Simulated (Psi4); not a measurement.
# A workflow on C2F4 (SMILES FC(F)=C(F)F), part 2 of 2

Psi4 1.11.

**5. The doublet anion: the energy at U-wB97X-D/def2-SVPD (density fitting) (run 4)**

File c2f4.py:

```python
import psi4

psi4.set_memory('1600 MB')
psi4.set_num_threads(1)
psi4.core.set_output_file('output.dat', False)

geom = psi4.geometry("""
-1 2
F      1.170510    -1.137865    -0.708031
C      0.203529    -0.643587     0.025879
F     -0.336656    -1.524088     0.832679
C     -0.189477     0.622233    -0.041240
F      0.350665     1.502745    -0.848044
F     -1.156489     1.116479     0.692671
units angstrom
symmetry c1
""")

psi4.set_options({
    'basis': 'def2-SVPD',
    'reference': 'uks',
})

E, wfn = psi4.energy("wb97x-d", return_wfn=True)
print('E =', round(E, 9))
for k, v in sorted(psi4.core.scalar_variables().items()):
    print(f'{k:45s} {v:18.10f}')
```

Command:

```bash
$ python c2f4.py
```

output.dat:

```text
[...]
  Running in c1 symmetry.
[...]
  Nuclear repulsion =  245.187384069322405
[...]
  Multiplicity = 2
[...]
  Nalpha       = 25
  Nbeta        = 24
[...]
    Number of basis functions: 132
[...]
   @DF-UKS iter   1:  -474.82404820802998    3.06829e-02   3.91492e-03 DIIS/ADIIS
[...]
   @DF-UKS iter   8:  -474.93420559725706   -2.36181e-07   7.53394e-07 DIIS
[...]
   @S^2 Observed:                7.556367691E-01
[...]
    Orbital Energies [Eh]
    ---------------------
    Alpha Occupied:
       1A    -24.623409     2A    -24.623368     3A    -24.623337
       4A    -24.623262     5A    -10.137729     6A    -10.136969
       7A     -1.146154     8A     -1.133026     9A     -1.088934
      10A     -1.078072    11A     -0.614680    12A     -0.510538
      13A     -0.460221    14A     -0.456778    15A     -0.416147
      16A     -0.406513    17A     -0.370320    18A     -0.341404
      19A     -0.321683    20A     -0.315701    21A     -0.306799
      22A     -0.286533    23A     -0.286060    24A     -0.090368
      25A      0.140488
    Alpha Virtual:
[...]
  @DF-UKS Final Energy:  -474.93420559725706
   => Energetics <=
    Nuclear Repulsion Energy =            245.1873840693224054
    One-Electron Energy =               -1158.2284495915960179
    Two-Electron Energy =                 475.5142702478861452
    DFT Exchange-Correlation Energy =     -37.4064068355137067
    Empirical Dispersion Energy =          -0.0010034873559450
    VV10 Nonlocal Energy =                  0.0000000000000000
    Total Energy =                       -474.9342055972570620
[...]
 Multipole Moments:
 ------------------------------------------------------------------------------------
     Multipole            Electronic (a.u.)      Nuclear  (a.u.)        Total (a.u.)
 ------------------------------------------------------------------------------------
 L = 1.  Multiply by 2.5417464519 to convert [e a0] to [Debye]
 Dipole X            :         -0.0000871            0.0000168           -0.0000703
 Dipole Y            :         -0.0000379            0.0000048           -0.0000331
 Dipole Z            :         -0.0001274            0.0000007           -0.0001267
 Magnitude           :                                                    0.0001487
[...]
```

Standard output:

```text
E = -474.934205597
CURRENT ENERGY                                   -474.9342055973
CURRENT REFERENCE ENERGY                         -474.9342055973
DD SOLVATION ENERGY                                 0.0000000000
DFT FUNCTIONAL TOTAL ENERGY                      -474.9332021099
DFT TOTAL ENERGY                                 -474.9342055973
DFT VV10 ENERGY                                     0.0000000000
DFT XC ENERGY                                     -37.4064068355
DISPERSION CORRECTION ENERGY                       -0.0010034874
GRID ELECTRONS ALPHA                               24.9999921816
GRID ELECTRONS BETA                                23.9999933877
GRID ELECTRONS TOTAL                               48.9999855693
NUCLEAR REPULSION ENERGY                          245.1873840693
ONE-ELECTRON ENERGY                             -1158.2284495916
PCM POLARIZATION ENERGY                             0.0000000000
PE ENERGY                                           0.0000000000
SCF ITERATION ENERGY                             -474.9342055973
SCF ITERATIONS                                      8.0000000000
SCF TOTAL ENERGY                                 -474.9342055973
TWO-ELECTRON ENERGY                               475.5142702479
WB97X-D DISPERSION CORRECTION ENERGY               -0.0010034874
XC GRID RADIAL POINTS                              75.0000000000
XC GRID SPHERICAL POINTS                          302.0000000000
XC GRID TOTAL POINTS                           130903.0000000000
```

It took 9.6 s on 1 thread of Intel Xeon 6975P-C (Granite Rapids), shared host; peak memory 0.84 GiB.

**6. The doublet anion: a geometry optimisation at U-wB97X-D/def2-SVPD (density fitting) (run 5)**

File job.in:

```
memory 1600 mb

molecule geom {
  -1 2
  F      1.170510    -1.137865    -0.708031
  C      0.203529    -0.643587     0.025879
  F     -0.336656    -1.524088     0.832679
  C     -0.189477     0.622233    -0.041240
  F      0.350665     1.502745    -0.848044
  F     -1.156489     1.116479     0.692671
  symmetry c1
}

set {
  basis def2-SVPD
  reference uks
  geom_maxiter 50
}

opt("wb97x-d")
print_variables()
```

Command:

```bash
$ psi4 -n 1 job.in job.out
```

job.out:

```text
[...]
  Running in c1 symmetry.
[...]
  Nuclear repulsion =  245.187384069322405
[...]
  Multiplicity = 2
[...]
  Nalpha       = 25
  Nbeta        = 24
[...]
    Number of basis functions: 132
[...]
   @DF-UKS iter   1:  -474.82404820802998    3.06829e-02   3.91492e-03 ADIIS/DIIS
[...]
   @DF-UKS iter  10:  -475.03147039581086   -2.38174e-11   4.93756e-09 DIIS
[...]
   @S^2 Observed:                7.641053812E-01
[...]
  @DF-UKS Final Energy:  -475.03147039581086
   => Energetics <=
    Nuclear Repulsion Energy =            237.9584982443636250
    One-Electron Energy =               -1143.3408771149809127
    Two-Electron Energy =                 467.5744089197469862
    DFT Exchange-Correlation Energy =     -37.2223920178950465
    Empirical Dispersion Energy =          -0.0011084270455311
    VV10 Nonlocal Energy =                  0.0000000000000000
    Total Energy =                       -475.0314703958108566
[...]
 Multipole Moments:
 ------------------------------------------------------------------------------------
     Multipole            Electronic (a.u.)      Nuclear  (a.u.)        Total (a.u.)
 ------------------------------------------------------------------------------------
 L = 1.  Multiply by 2.5417464519 to convert [e a0] to [Debye]
 Dipole X            :         -0.5362950            0.3118050           -0.2244900
 Dipole Y            :         -0.1932810            0.1146008           -0.0786802
 Dipole Z            :         -0.5769927            0.3344537           -0.2425390
 Magnitude           :                                                    0.3397227
[...]
  -Total Gradient:
     Atom            X                  Y                   Z
    ------   -----------------  -----------------  -----------------
       1       -0.000040171841    -0.000037315150     0.000054128436
       2        0.000093883207     0.000000057106     0.000049016497
       3       -0.000092512405    -0.000025506352     0.000029264606
       4        0.000005063532     0.000098636392    -0.000194986202
       5        0.000075241114    -0.000079641230     0.000119841319
       6        0.000004408004     0.000060313279    -0.000005018441
[...]
```

On the terminal:

```text
Optimizer: Optimization complete!
```

It took 4.1 min on 1 thread of Intel Xeon 6975P-C (Granite Rapids), shared host; peak memory 0.97 GiB.

Step by step:

| step | energy from the first frame kept (eV) | largest force (eV/Å) |
| --- | --- | --- |
| 0 | 0.0000 | 3.4268 |
| 1 | -0.7630 | 0.5388 |
| 2 | -0.7763 | 0.1925 |
| 3 | -0.7777 | 0.3918 |
| 4 | -1.5479 | 4.7793 |
| 5 | -2.1146 | 2.9646 |
| 6 | -2.0350 | 2.3575 |
| 7 | -2.4205 | 1.2318 |
| 8 | -2.5460 | 1.0058 |
| 9 | -2.5964 | 0.5785 |
| 10 | -2.6207 | 0.4538 |
| 11 | -2.6391 | 0.4986 |
| 12 | -2.6449 | 0.3427 |
| 13 | -2.6462 | 0.1039 |
| 14 | -2.6466 | 0.0569 |
| 15 | -2.6467 | 0.0396 |
| 16 | -2.6467 | 0.0183 |
| 17 | -2.6467 | 0.0112 |

After the run. Bond lengths: F1–C2 1.374 Å, C2–F3 1.414 Å, C2–C4 1.404 Å, C4–F5 1.413 Å, C4–F6 1.374 Å. Angles: F1–C2–F3 105.6°, F1–C2–C4 113.8°, F3–C2–C4 120.1°, C2–C4–F5 120.1°, C2–C4–F6 113.8°, F5–C4–F6 105.6°.

**7. What came out**

The summary covers parts 1 to 2.

```
                                                               quantity          value
                      run 1, wB97X-D/def2-SVPD: total energy at the end  -475.04918 Eh
                                run 1, wB97X-D/def2-SVPD: dipole moment         0.00 D
                                  run 1, wB97X-D/def2-SVPD: HOMO energy       -9.65 eV
                                  run 1, wB97X-D/def2-SVPD: LUMO energy        1.99 eV
                                run 1, wB97X-D/def2-SVPD: HOMO–LUMO gap       11.64 eV
                            run 1, wB97X-D/def2-SVPD: dispersion energy   -2.63 kJ/mol
                                    doublet cation, run 2: total energy  -474.66538 Eh
              doublet cation, run 2: HOMO energy (highest over α and β)      -18.44 eV
               doublet cation, run 2: LUMO energy (lowest over α and β)      -11.23 eV
                               doublet cation, run 2: dispersion energy   -2.63 kJ/mol
                                            doublet cation, run 2: ⟨S²⟩          0.752
                         doublet cation, run 3: total energy at the end  -474.68690 Eh
              doublet cation, run 3: HOMO energy (highest over α and β)      -17.26 eV
               doublet cation, run 3: LUMO energy (lowest over α and β)      -10.05 eV
                               doublet cation, run 3: dispersion energy   -2.62 kJ/mol
                                            doublet cation, run 3: ⟨S²⟩          0.751
                                     doublet anion, run 4: total energy  -474.93421 Eh
               doublet anion, run 4: HOMO energy (highest over α and β)        3.82 eV
                doublet anion, run 4: LUMO energy (lowest over α and β)        6.65 eV
                                doublet anion, run 4: dispersion energy   -2.63 kJ/mol
                                             doublet anion, run 4: ⟨S²⟩          0.756
                          doublet anion, run 5: total energy at the end  -475.03147 Eh
               doublet anion, run 5: HOMO energy (highest over α and β)       -1.70 eV
                doublet anion, run 5: LUMO energy (lowest over α and β)        5.65 eV
                                doublet anion, run 5: dispersion energy   -2.91 kJ/mol
                                             doublet anion, run 5: ⟨S²⟩          0.764
 adiabatic electron affinity (to the doublet anion, no zero-point term)      -0.482 eV
adiabatic ionisation energy (to the doublet cation, no zero-point term)       9.858 eV
```

What this shows: The adiabatic electron affinity (to the doublet anion, no zero-point term) is −0.48 eV (−46.5 kJ/mol). A negative value puts this state of the anion above the relaxed parent: the electron is not bound at this level, and such a value depends on the basis. The adiabatic ionisation energy (to the doublet cation, no zero-point term) is 9.86 eV (227 kcal/mol). The optimisation (run 1, wB97X-D/def2-SVPD) took 3 steps and changed the energy by -0.002 eV. The optimisation (doublet cation, run 3) took 5 steps and changed the energy by -0.586 eV. The HOMO (doublet anion, run 4) lies at positive energy, 3.82 eV; only total energies tell whether the electron is bound.
